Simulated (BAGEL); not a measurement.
# SiHCl3 (SMILES [H][Si](Cl)(Cl)Cl): HF/6-31G(d) (density fitting with qzvpp-jkfit, spherical functions)

Aim: the vertical electron affinity of SiHCl3 at HF/6-31G* (density fitting with qzvpp-jkfit, spherical functions), from 2 runs. 

Program for the calculation: BAGEL 1.2.2.

5 further runs of the same task are left out: 4 that didn't finish, 1 set aside as unsound or not needed.

**What is known from experiment.**

Q: What are the ionisation energies?
A: Photoelectron spectroscopy gives compiled vertical values of 11.94 eV for the a₂ chlorine lone pair and 14.75 eV for the e Si–Cl σ orbital [1].

Q: What is known of the structure and charge distribution?
A: Reference works give an Si–Cl bond length of 2.02 Å, an old value [5], and a total dipole moment of 0.86 D [2].

Q: Where do the Si–H vibrations lie?
A: Older compiled values put the stretch at 2256 cm⁻¹ and the doubly degenerate bend at 802 cm⁻¹ [6]. Later gas-phase values for the bend are about 10 cm⁻¹ higher. The stretch is tabulated as ω_e but is an observed fundamental; anharmonicity places the harmonic wavenumber roughly 70–80 cm⁻¹ above it.

Q: How strong is the Si–H bond?
A: An older compiled dissociation energy is 91.3 kcal/mol at 298 K [4]; later determinations are higher. Zero-point energy, partly offset by the thermal terms, makes the purely electronic dissociation energy larger than the 298 K value by roughly 4 kcal/mol.

Q: How readily do radicals abstract the hydrogen?
A: Arrhenius fits to gas kinetics give compiled activation energies of 4.3 kcal/mol for CH₃, forming CH₄ and SiCl₃, and 6.0 kcal/mol for CF₃, forming CHF₃ and SiCl₃ [3]. These are temperature coefficients of the rate, not classical barrier heights.

Sources

[1] a printed reference work, on photoelectron ionization energies of small inorganic molecules
[2] a printed reference work, on dielectric and dipole properties of inorganic substances
[3] a printed reference work, on gas-phase hydrogen abstraction by radicals from silanes
[4] a printed reference work, on bond dissociation energies of polyatomic molecules
[5] a printed reference work, on covalent bond distances in inorganic molecules
[6] a printed reference work, on molecular constants of gaseous chlorine compounds

The runs below aren't set against these values.

## 1. The structure to begin with

SiHCl3 has 5 atoms, charge 0, and is taken as a singlet. SMILES: `[H][Si](Cl)(Cl)Cl`. Geometry: relaxed at GFN2-xTB.

Bond lengths: Si1–Cl3 2.010 Å, Si1–Cl4 2.010 Å, Si1–Cl5 2.010 Å, Si1–H2 1.451 Å. Angles: Cl3–Si1–Cl4 109.7°, Cl3–Si1–Cl5 109.5°, Cl4–Si1–Cl5 109.7°, H2–Si1–Cl3 109.3°, H2–Si1–Cl4 109.4°, H2–Si1–Cl5 109.3°.

## 2. A single-point energy at HF/6-31G(d) (density fitting with qzvpp-jkfit, spherical functions)

Contents of hf.json:

```json
{ "bagel": [

{
  "title": "molecule",
  "basis": "6-31gs.json",
  "df_basis": "qzvpp-jkfit",
  "angstrom": true,
  "geometry": [
    { "atom": "Si", "xyz": [   -0.000330,   -0.000420,    0.108600 ] },
    { "atom": "H", "xyz": [    0.008670,   -0.016190,    1.559030 ] },
    { "atom": "Cl", "xyz": [    1.892710,    0.009030,   -0.565730 ] },
    { "atom": "Cl", "xyz": [   -0.955250,    1.647390,   -0.534550 ] },
    { "atom": "Cl", "xyz": [   -0.945810,   -1.639810,   -0.567350 ] }
  ]
},
{
  "title": "hf"
},
{
  "title": "print",
  "file": "orbitals.molden",
  "orbitals": true
}

]}
```

The basis set 6-31G* is read from a file made from the Basis Set Exchange's data (not shown).

The run is started by

```
$ BAGEL_NUM_THREADS=1 BAGEL hf.json > hf.out
```

What it wrote:

```text
* using 1 threads per process

  ===============================================================
  ===============================================================

  *** Geometry ***

  { "atom" : "Si", "xyz" : [     -0.000624,     -0.000794,      0.205224 ] },
  { "atom" : "H", "xyz" : [      0.016384,     -0.030595,      2.946140 ] },
  { "atom" : "Cl", "xyz" : [      3.576704,      0.017064,     -1.069075 ] },
  { "atom" : "Cl", "xyz" : [     -1.805161,      3.113116,     -1.010153 ] },
  { "atom" : "Cl", "xyz" : [     -1.787322,     -3.098792,     -1.072136 ] },

  Number of auxiliary basis functions:      530

  Since a DF basis is specified, we compute 2- and 3-index integrals:
    o Being stored without compression. Storage requirement is 0.023 GB

  Number of basis functions:       74
  Number of electrons      :       66

    * METHOD: MOLECULE                             0.26

  *** RHF ***

  === Nuclear Repulsion ===
   342.2571438522

      * DIIS with orbital gradients will be used.

  === RHF iteration (6-31gs.json) ===
      0      -1668.00193049          0.01052130           0.10
      1      -1668.07188726          0.00532923           0.10
      2      -1668.08852016          0.00080275           0.10
      3      -1668.08917184          0.00013050           0.10
      4      -1668.08919421          0.00003781           0.10
      5      -1668.08919617          0.00000846           0.10
      6      -1668.08919625          0.00000138           0.10
      7      -1668.08919626          0.00000031           0.10
      8      -1668.08919626          0.00000009           0.10
      9      -1668.08919626          0.00000002           0.10
     10      -1668.08919626          0.00000001           0.10
    * SCF iteration converged.

    * Permanent dipole moment:
           (    0.000170,     0.003253,    -0.486878) a.u.

    * METHOD: HF                                   1.27

    * METHOD: PRINT                                0.01

  ===============================================================
```

Wall time 1.7 s (1 thread of Arm Neoverse V2, shared host); peak memory 0.12 GiB.

## 3. The doublet anion, same level

Contents of calc.json:

```json
{ "bagel": [

{
  "title": "molecule",
  "basis": "6-31gs.json",
  "df_basis": "qzvpp-jkfit",
  "angstrom": "true",
  "geometry": [
    { "atom": "Si", "xyz": [   -0.000330,   -0.000420,    0.108600 ] },
    { "atom": "H", "xyz": [    0.008670,   -0.016190,    1.559030 ] },
    { "atom": "Cl", "xyz": [    1.892710,    0.009030,   -0.565730 ] },
    { "atom": "Cl", "xyz": [   -0.955250,    1.647390,   -0.534550 ] },
    { "atom": "Cl", "xyz": [   -0.945810,   -1.639810,   -0.567350 ] }
  ]
},
{
  "title": "uhf",
  "charge": -1,
  "nopen": 1
},
{
  "title": "print",
  "file": "orbitals.molden",
  "orbitals": "true"
}

]}
```

The basis set 6-31G* is read from a file made from the Basis Set Exchange's data (not shown).

The run is started by

```
$ BAGEL_NUM_THREADS=1 BAGEL calc.json > calc.out
```

What it wrote:

```text
* using 1 threads per process

  ===============================================================
  ===============================================================

  *** Geometry ***

  { "atom" : "Si", "xyz" : [     -0.000624,     -0.000794,      0.205224 ] },
  { "atom" : "H", "xyz" : [      0.016384,     -0.030595,      2.946140 ] },
  { "atom" : "Cl", "xyz" : [      3.576704,      0.017064,     -1.069075 ] },
  { "atom" : "Cl", "xyz" : [     -1.805161,      3.113116,     -1.010153 ] },
  { "atom" : "Cl", "xyz" : [     -1.787322,     -3.098792,     -1.072136 ] },

  Number of auxiliary basis functions:      530

  Since a DF basis is specified, we compute 2- and 3-index integrals:
    o Being stored without compression. Storage requirement is 0.023 GB

  Number of basis functions:       74
  Number of electrons      :       66

    * METHOD: MOLECULE                             0.26

  *** Open-shell HF ***

  === Nuclear Repulsion ===
   342.2571438522

      * DIIS with orbital gradients will be used.

  === UHF iteration (6-31gs.json) ===
      0      -1667.89205155          0.01470280           0.21
      1      -1667.95496919          0.00589988           0.21
      2      -1667.96385789          0.00264771           0.21
      3      -1667.96586378          0.00068808           0.20
      4      -1667.96684063          0.00037197           0.20
      5      -1667.96742970          0.00023855           0.20
      6      -1667.96777684          0.00004750           0.21
      7      -1667.96778444          0.00002745           0.20
      8      -1667.96778902          0.00001413           0.20
      9      -1667.96779007          0.00000745           0.20
     10      -1667.96779043          0.00000370           0.21
     11      -1667.96779050          0.00000326           0.21
     12      -1667.96779058          0.00000297           0.20
     13      -1667.96779082          0.00000233           0.20
     14      -1667.96779104          0.00000138           0.21
     15      -1667.96779114          0.00000061           0.20
     16      -1667.96779115          0.00000025           0.21
     17      -1667.96779115          0.00000013           0.20
     18      -1667.96779115          0.00000008           0.20
     19      -1667.96779115          0.00000008           0.20
     20      -1667.96779115          0.00000007           0.20
     21      -1667.96779115          0.00000006           0.21
     22      -1667.96779115          0.00000005           0.21
     23      -1667.96779115          0.00000004           0.20
     24      -1667.96779115          0.00000003           0.20
     25      -1667.96779115          0.00000002           0.20
     26      -1667.96779115          0.00000002           0.21
     27      -1667.96779115          0.00000001           0.20
     28      -1667.96779115          0.00000001           0.20
    * SCF iteration converged.

    * S^2 (UHF) is 0.7567

    * Permanent dipole moment:
           (   -0.023268,     0.024282,    -0.685974) a.u.

    * METHOD: UHF                                  6.12

    * METHOD: PRINT                                0.01

  ===============================================================
```

Run time: 6.6 s. Hardware: 1 thread of Arm Neoverse V2, shared host; peak memory 0.12 GiB.

## 4. Outcome

At HF/6-31G* (density fitting with qzvpp-jkfit, spherical functions):

| quantity | value |
| --- | --- |
| singlet SiHCl3: total energy | -1668.08920 Eh |
| singlet SiHCl3: dipole moment | 1.24 D |
| singlet SiHCl3: HOMO energy | -12.81 eV |
| singlet SiHCl3: LUMO energy | 3.77 eV |
| singlet SiHCl3: HOMO–LUMO gap | 16.57 eV |
| doublet anion: total energy | -1667.96779 Eh |
| doublet anion: ⟨S²⟩ | 0.757 |
| vertical electron affinity (to the doublet anion) | -3.304 eV |

The anion lies 3.30 eV (76 kcal/mol) above the neutral: the electron isn't bound at this level, and such a value depends on the basis. Without diffuse functions anions come out too high. Hartree–Fock misses the correlation that binds many anions.
